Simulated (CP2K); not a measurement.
**GeH4 (germane) at r2SCAN/def2-TZVP**

What is the vertical singlet–triplet gap of GeH4 (germane) at r2SCAN/def2-TZVP? 

Program for the calculation: CP2K 2026.2.

**Experimental background.**

All the values below are taken from reference works and serve as general checks on a calculation rather than fine tests.

The Ge-H bond length of the tetrahedral molecule is given as 1.5251 Å, from infrared and Raman spectroscopy [2], and as 1.527 Å [1]. The two differ by about 0.002 Å, so either can serve as the reference for a computed geometry.

The fundamentals from vibrational spectroscopy are ν1 (a1) at 2106 cm⁻¹, ν2 (e) at 930.9 cm⁻¹, ν3 (t2) at 2113.6 cm⁻¹ and ν4 (t2) at 819.3 cm⁻¹ [3]. The antisymmetric stretch is also listed at 2114 cm⁻¹ [1]. In these older values the two stretches lie about 8 cm⁻¹ apart; later high-resolution work puts them closer still, within roughly 1 cm⁻¹, so their order is a poor test of a harmonic calculation. Against a static calculation, zero-point motion lengthens the bond by roughly 0.01 Å, and anharmonicity lowers the stretching fundamentals by roughly 80 cm⁻¹ from their harmonic values.

Soft X-ray absorption shows Ge 3p excitation lines at 124.7 and 129.7 eV [4]. These compare with energies of core-excited states, not with ground-state orbital energies.

The ⁷³Ge NMR shift is −283.7 ppm relative to Me4Ge [5], probably measured in the liquid or in solution rather than in the gas, so it is only a rough guide for the free molecule; a computed counterpart needs the shielding of both molecules at the same level of theory.

Two energies call for caution. The proton affinity, for formation of GeH5⁺, is 166.2 kcal/mol from work of 1980 [6]; it is tied to the scale of its time, and the later scale is higher. The first ionisation potential is listed as 11.33 eV [6], an old onset value well above the adiabatic threshold of about 10.5 eV from later photoionisation work, and it is not a sound reference for an adiabatic calculation.

Sources

[1] a printed reference work, on XH stretching frequencies of simple hydrides
[2] a printed reference work, on gas-phase molecular structures, bond lengths and angles
[3] a printed reference work, on vibrational frequencies of small polyatomic molecules
[4] a printed reference work, on synchrotron absorption and photoionization spectroscopy of molecules
[5] a printed reference work, on NMR chemical shifts of germanium, tin and lead
[6] a printed reference work, on gas-phase ion energetics and ionization potentials

The runs below aren't set against these values.

### 1 Starting point

GeH4 has 5 atoms, charge 0, and is taken as a singlet. As SMILES, `[GeH4]`. The shape is that of a PBE0-D4/def2-TZVP optimisation.

Bond lengths: Ge1–H2 1.534 Å, Ge1–H3 1.534 Å, Ge1–H4 1.534 Å, Ge1–H5 1.534 Å. Angles: H2–Ge1–H3 109.5°, H2–Ge1–H4 109.5°, H2–Ge1–H5 109.5°, H3–Ge1–H4 109.5°, H3–Ge1–H5 109.5°, H4–Ge1–H5 109.5°.

### 2 The energy at r2SCAN/def2-TZVP

Contents of molecule.inp:

```
&GLOBAL
  PROJECT_NAME molecule
  RUN_TYPE ENERGY
  PRINT_LEVEL MEDIUM
&END GLOBAL

&FORCE_EVAL
  METHOD QUICKSTEP
  &DFT
    BASIS_SET_FILE_NAME ./def2_tzvp.basis
    POTENTIAL_FILE_NAME POTENTIAL
    &QS
      METHOD GAPW
      EPS_DEFAULT 1.0E-10
    &END QS
    &MGRID
      CUTOFF 280
      REL_CUTOFF 50
      NGRIDS 4
    &END MGRID
    &POISSON
      PERIODIC NONE
      POISSON_SOLVER MULTIPOLE
    &END POISSON
    &SCF
      SCF_GUESS ATOMIC
      EPS_SCF 1.0E-06
      MAX_SCF 40
      &OT
        MINIMIZER DIIS
        PRECONDITIONER FULL_ALL
      &END OT
      &OUTER_SCF
        EPS_SCF 1.0E-06
        MAX_SCF 8
      &END OUTER_SCF
    &END SCF
    &XC
      &XC_FUNCTIONAL
        &MGGA_X_R2SCAN
        &END MGGA_X_R2SCAN
        &MGGA_C_R2SCAN
        &END MGGA_C_R2SCAN
      &END XC_FUNCTIONAL
    &END XC
    &PRINT
      &MOMENTS
        PERIODIC F
        REFERENCE COM
        MAX_MOMENT 1
      &END MOMENTS
      &MO_CUBES
        NLUMO 3
        NHOMO -1
        WRITE_CUBE F
      &END MO_CUBES
      &LOWDIN ON
      &END LOWDIN
      &HIRSHFELD OFF
      &END HIRSHFELD
    &END PRINT
  &END DFT
  &SUBSYS
    &CELL
      ABC 9.4 9.2 9.2
      PERIODIC NONE
    &END CELL
    &COORD
      Ge     0.000100     0.000100     0.000000
      H      1.148100    -0.756300     0.680600
      H     -1.238800    -0.030000     0.904200
      H     -0.329200    -0.669100    -1.340600
      H      0.419800     1.455400    -0.244100
    &END COORD
    &TOPOLOGY
      &CENTER_COORDINATES
      &END CENTER_COORDINATES
    &END TOPOLOGY
    &KIND Ge
      BASIS_SET def2-TZVP
      POTENTIAL ALL
      LEBEDEV_GRID 194
      RADIAL_GRID 100
    &END KIND
    &KIND H
      BASIS_SET def2-TZVP
      POTENTIAL ALL
      LEBEDEV_GRID 194
      RADIAL_GRID 100
    &END KIND
  &END SUBSYS
&END FORCE_EVAL
```

Launch:

```
$ OMP_NUM_THREADS=1 cp2k.psmp -i molecule.inp -o molecule.out
```

What it wrote:

```text
CP2K| version string:                                       CP2K version 2026.2
[...]
 GLOBAL| Method name                                                        CP2K
[...]
 GLOBAL| Run type                                                         ENERGY
[...]
 DFT| Spin restricted Kohn-Sham (RKS) calculation                            RKS
 DFT| Multiplicity                                                             1
[...]
 DFT| Charge                                                                   0
[...]
 FUNCTIONAL| MGGA_X_R2SCAN:
[...]
 FUNCTIONAL| MGGA_C_R2SCAN:
[...]
 QS| Method:                                                                GAPW
[...]
 QS| Density cutoff [a.u.]:                                                140.0
[...]
 QS| Relative density cutoff [a.u.]:                                        25.0
[...]
                             - Atoms:                                          5
[...]
                             - Spherical basis functions:                     72
[...]
 Number of electrons:                                                         36
[...]
     1 OT DIIS     0.15E+00    1.5     0.81303149     -1994.4670194463 -1.99E+03
[...]
     7 OT DIIS     0.15E+00    1.6     0.00000085     -2079.3760222291 -1.08E-09
  *** SCF run converged in     7 steps ***
[...]
  Overlap energy of the core charge distribution:               0.00002117152383
  Self energy of the core charge distribution:               -540.57720468075763
  Core Hamiltonian energy:                                  -1702.22195958065276
  Hartree energy:                                              93.02021736956141
  Exchange-correlation energy:                                -12.51837467312996
[...]
                     Mulliken Population Analysis
 #  Atom  Element  Kind  Atomic population                           Net charge
       1     Ge       1         31.949386                              0.050614
       2     H        2          1.012957                             -0.012957
       3     H        2          1.012711                             -0.012711
       4     H        2          1.012531                             -0.012531
       5     H        2          1.012416                             -0.012416
 # Total charge                             36.000000                 -0.000000
[...]
  Dipole moment [Debye]
    X= -0.1978297E-03 Y=  0.3973937E-02 Z= -0.2519582E-02  Total=      0.0047095
[...]
 HOMO - LUMO gap [eV] :    9.439538
 ENERGY| Total FORCE_EVAL ( QS ) energy [hartree]          -2079.376022229129376
[...]
```

It took 76 s on 1 thread of Arm Neoverse V1, shared host; peak memory 0.58 GiB.

### 3 The triplet

Contents of molecule.xyz:

```xyz
5

Ge     0.000100     0.000100     0.000000
H      1.148100    -0.756300     0.680600
H     -1.238800    -0.030000     0.904200
H     -0.329200    -0.669100    -1.340600
H      0.419800     1.455400    -0.244100
```

Contents of job.inp:

```
&GLOBAL
   PROJECT job
   RUN_TYPE ENERGY
   PRINT_LEVEL MEDIUM
&END GLOBAL

&FORCE_EVAL
   METHOD Quickstep
   &DFT
      BASIS_SET_FILE_NAME ./def2_tzvp.basis
      POTENTIAL_FILE_NAME POTENTIAL
      CHARGE 0
      MULTIPLICITY 3
      LSD T
      &QS
         METHOD GAPW
         EPS_DEFAULT 1.0E-10
      &END QS
      &MGRID
         CUTOFF 280
         REL_CUTOFF 50
         NGRIDS 4
      &END MGRID
      &POISSON
         PERIODIC NONE
         POISSON_SOLVER MULTIPOLE
      &END POISSON
      &SCF
         SCF_GUESS ATOMIC
         EPS_SCF 1.0E-05
         MAX_SCF 40
         &OT ON
            MINIMIZER DIIS
            PRECONDITIONER FULL_ALL
         &END OT
         &OUTER_SCF
            EPS_SCF 1.0E-05
            MAX_SCF 2
         &END OUTER_SCF
      &END SCF
      &XC
         &XC_FUNCTIONAL
            &MGGA_X_R2SCAN
            &END MGGA_X_R2SCAN
            &MGGA_C_R2SCAN
            &END MGGA_C_R2SCAN
         &END XC_FUNCTIONAL
      &END XC
      &PRINT
         &MOMENTS
            PERIODIC F
            REFERENCE COM
            MAX_MOMENT 1
         &END MOMENTS
         &MO_CUBES
            NLUMO 2
            NHOMO -1
            WRITE_CUBE F
         &END MO_CUBES
         &LOWDIN ON
         &END LOWDIN
         &HIRSHFELD OFF
         &END HIRSHFELD
         &MO_MOLDEN ON
            NDIGITS 8
            NLUMO 2
         &END MO_MOLDEN
      &END PRINT
   &END DFT
   &SUBSYS
      &CELL
         ABC [angstrom] 9.4 9.2 9.2
         PERIODIC NONE
      &END CELL
      &TOPOLOGY
         COORD_FILE_NAME molecule.xyz
         COORD_FILE_FORMAT XYZ
         &CENTER_COORDINATES
         &END CENTER_COORDINATES
      &END TOPOLOGY
      &KIND Ge
         BASIS_SET def2-TZVP
         POTENTIAL ALL
         LEBEDEV_GRID 194
         RADIAL_GRID 100
      &END KIND
      &KIND H
         BASIS_SET def2-TZVP
         POTENTIAL ALL
         LEBEDEV_GRID 194
         RADIAL_GRID 100
      &END KIND
   &END SUBSYS
&END FORCE_EVAL
```

Launch:

```
$ OMP_NUM_THREADS=1 cp2k.psmp job.inp > job.out
```

What it wrote, cut to the lines that bear on the results:

```text
CP2K| version string:                                       CP2K version 2026.2
[...]
 GLOBAL| Method name                                                        CP2K
[...]
 GLOBAL| Run type                                                         ENERGY
[...]
 DFT| Spin unrestricted (spin-polarized) Kohn-Sham calculation               UKS
 DFT| Multiplicity                                                             3
[...]
 DFT| Charge                                                                   0
[...]
 FUNCTIONAL| MGGA_X_R2SCAN:
[...]
 FUNCTIONAL| MGGA_C_R2SCAN:
[...]
 QS| Method:                                                                GAPW
[...]
 QS| Density cutoff [a.u.]:                                                140.0
[...]
 QS| Relative density cutoff [a.u.]:                                        25.0
[...]
                             - Atoms:                                          5
[...]
                             - Spherical basis functions:                     72
[...]
 Number of electrons:                                                         19
[...]
     1 OT DIIS     0.15E+00    2.9     0.39280071     -1994.6360987713 -1.99E+03
[...]
    29 OT DIIS     0.15E+00    3.1     0.00000514     -2079.0772825313 -2.31E-07
  *** SCF run converged in    29 steps ***
[...]
  Overlap energy of the core charge distribution:               0.00002117152383
  Self energy of the core charge distribution:               -540.57720468075763
  Core Hamiltonian energy:                                  -1702.08075543318614
  Hartree energy:                                              93.16032712094224
  Exchange-correlation energy:                                -12.50754263498627
[...]
 WARNING : did not converge in ot_eigensolver
 number of iterations          299  exceeded maximum
 current gradient / target gradient   1.0933647372106397E-004  /    1.0000000000000001E-005
[...]
 WARNING : did not converge in ot_eigensolver
 number of iterations          299  exceeded maximum
 current gradient / target gradient   2.1472036302888902E-004  /    1.0000000000000001E-005
[...]
  Dipole moment [Debye]
    X=  0.5271687E+00 Y= -0.3491505E+00 Z=  0.3221542E+00  Total=      0.7096452
[...]
 HOMO - LUMO gap [eV] :    1.059843
 ENERGY| Total FORCE_EVAL ( QS ) energy [hartree]          -2079.077282531302899
[...]
```

It took 3.7 min on 1 thread of Arm Neoverse V1, shared host; peak memory 0.72 GiB.

### 4 What came out

At r2SCAN/def2-TZVP:

```
                                        quantity           value
                           singlet: total energy  -2079.37602 Eh
                          singlet: dipole moment          0.00 D
                            singlet: HOMO energy        -8.71 eV
                            singlet: LUMO energy         0.73 eV
                          singlet: HOMO–LUMO gap         9.44 eV
                           triplet: total energy  -2079.07728 Eh
                          triplet: dipole moment          0.71 D
     triplet: HOMO energy (highest over α and β)        -1.37 eV
                                   triplet: ⟨S²⟩           2.003
vertical energy of the triplet above the singlet        8.129 eV
```

**Reading.** At this shape the triplet lies 8.13 eV (187 kcal/mol) above the singlet.
